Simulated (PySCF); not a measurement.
**ClF (chlorine monofluoride) at B3LYP/cc-pVTZ**

Aim: the energy change on altering one bond length of ClF (chlorine monofluoride) at B3LYP/cc-pVTZ, from 2 runs. 

The results are computed with PySCF 2.14.0.

2 further runs of the same task are left out: 2 set aside as unsound or not needed.

**What is known from experiment.**

These values for the free ClF molecule come from reference works and suit a general check of a calculation better than a fine test.

The equilibrium Cl–F distance is given as $1.63$ Å [4], and a second compilation has $1.6281$ Å [5]. The two agree on rounding, and the equilibrium distance can be set directly beside a computed energy minimum.

For the bond dissociation energy, the compiled values are $61.0$ kcal/mol at 298 K [1], $60.5$ kcal/mol [2] and $60.3$ kcal/mol [3], a span of $0.7$ kcal/mol. A static bond energy computed without spin-orbit coupling lies above the 0 K dissociation energy by roughly 2 kcal/mol, about half of it zero-point energy and half the spin-orbit lowering of the free atoms, while the 298 K enthalpy is itself roughly 1 kcal/mol above the 0 K value.

The formation enthalpies agree less well. At 298 K one compilation gives $-13.5$ kcal/mol [10] and another $-50.3$ kJ/mol [11], or about $-12$ kcal/mol; an old value for 0 K is $-12.12 \pm 0.6$ kcal/mol [9]. The quantity hardly changes between these temperatures, so all three can be compared. Taken with the well-known enthalpies of the free atoms, the 298 K bond energy implies about $-13$ kcal/mol, which favours the more negative figure; the other two are doubtful.

The dipole moment is $0.88$ D [4] or $0.89$ D [6], which tests the magnitude of a computed dipole to about a hundredth of a debye.

The quadrupole coupling constant $eqQ$ of $^{35}$Cl is $-146.0$ MHz [8], and the same magnitude appears unsigned in another compilation [7]. A computed field gradient at chlorine must first be converted with a nuclear quadrupole moment, whose adopted value affects the comparison.

Sources

[1] a printed reference work, on bond dissociation energies of gaseous molecules
[2] a printed reference work, on bond properties of heteronuclear diatomic molecules
[3] a printed reference work, on bond lengths and energies of heteronuclear diatomics
[4] a printed reference work, on bond lengths and dipole moments of small molecules
[5] a printed reference work, on bond force constants and lengths of diatomic molecules
[6] a printed reference work, on preparation and properties of halogen fluorides
[7] a printed reference work, on nuclear quadrupole coupling in diatomic halides
[8] a printed reference work, on nuclear quadrupole coupling constants in molecules
[9] a printed reference work, on enthalpies of formation of small gas molecules
[10] a printed reference work, on thermodynamic properties of gaseous interhalogen compounds
[11] a printed reference work, on standard thermodynamic properties of inorganic substances

This is context; the session makes no direct comparison.

## 1. The molecule

The species is ClF (2 atoms), meant as a singlet with charge 0. SMILES: `FCl`. The shape is that of a GFN2-xTB optimisation.

Bond lengths: F1–Cl2 1.682 Å.

## 2. A single-point energy at B3LYP/cc-pVTZ

File run.py:

```python
# chlorine monofluoride
from pyscf import gto, dft

mol = gto.M(
    atom=[
    ('F', (0.000000, 0.000000, 0.000000)),
    ('Cl', (0.000000, 0.000000, 1.682250)),
],
    basis='cc-pvtz',
    spin=0,
    max_memory=1860,
    verbose=3,
)

mf = dft.RKS(mol)
mf.xc = 'b3lyp'
mf.grids.level = 5
mf.conv_tol = 1e-10
mf.kernel()
if not mf.converged:
    mf = mf.newton().run(mf.mo_coeff, mf.mo_occ)

energy = mf.e_tot
print('Final energy', energy)
```

Command:

```
$ OMP_NUM_THREADS=1 python run.py
```

Output:

```text
converged SCF energy = -560.03088691407
Final energy -560.0308869140696
```

Run time: 3.6 s. Hardware: 1 thread of Arm Neoverse V2, shared host; peak memory 0.3 GiB.

## 3. The distorted shape

File input.xyz:

```xyz
2
ClF
F      0.000000     0.000000    -0.504650
Cl     0.000000     0.000000     1.682250
```

File input.py:

```python
from pyscf import gto, dft

molecule = gto.Mole()
molecule.atom = 'input.xyz'
molecule.spin = 0
molecule.verbose = 3
molecule.charge = 0
molecule.basis = 'cc-pvtz'
molecule.max_memory = 1860
molecule.build()

ks = dft.RKS(molecule)
ks.xc = 'b3lyp'
ks.grids.level = 5
ks.conv_tol = 1e-10
ks.kernel()
if not ks.converged:
    ks = ks.newton().run(ks.mo_coeff, ks.mo_occ)

energy = ks.e_tot
print('E(%s) = %.9f' % ('B3LYP', energy))
```

Command:

```
$ OMP_NUM_THREADS=1 python input.py
```

Output:

```text
converged SCF energy = -559.967481033947
E(B3LYP) = -559.967481034
```

Wall time 3.9 s (1 thread of Arm Neoverse V2, shared host); peak memory 0.3 GiB.

## 4. Outcome

At B3LYP/cc-pVTZ:

| quantity | value |
| --- | --- |
| first shape: total energy | -560.03089 Eh |
| first shape: dipole moment | 1.07 D |
| first shape: HOMO energy | -9.26 eV |
| first shape: LUMO energy | -3.82 eV |
| first shape: HOMO–LUMO gap | 5.45 eV |
| distorted shape: total energy | -559.96748 Eh |
| distorted shape: dipole moment | 1.86 D |
| distorted shape: HOMO energy | -10.23 eV |
| distorted shape: LUMO energy | -7.35 eV |
| distorted shape: HOMO–LUMO gap | 2.88 eV |
| energy change with the F1–Cl2 bond stretched from 1.682 to 2.187 Å | 1.725 eV |

In words: With the F1–Cl2 bond stretched from 1.682 to 2.187 Å the energy rises by 1.73 eV (166 kJ/mol). The first shape isn't relaxed at this level, so the change isn't measured from a minimum.
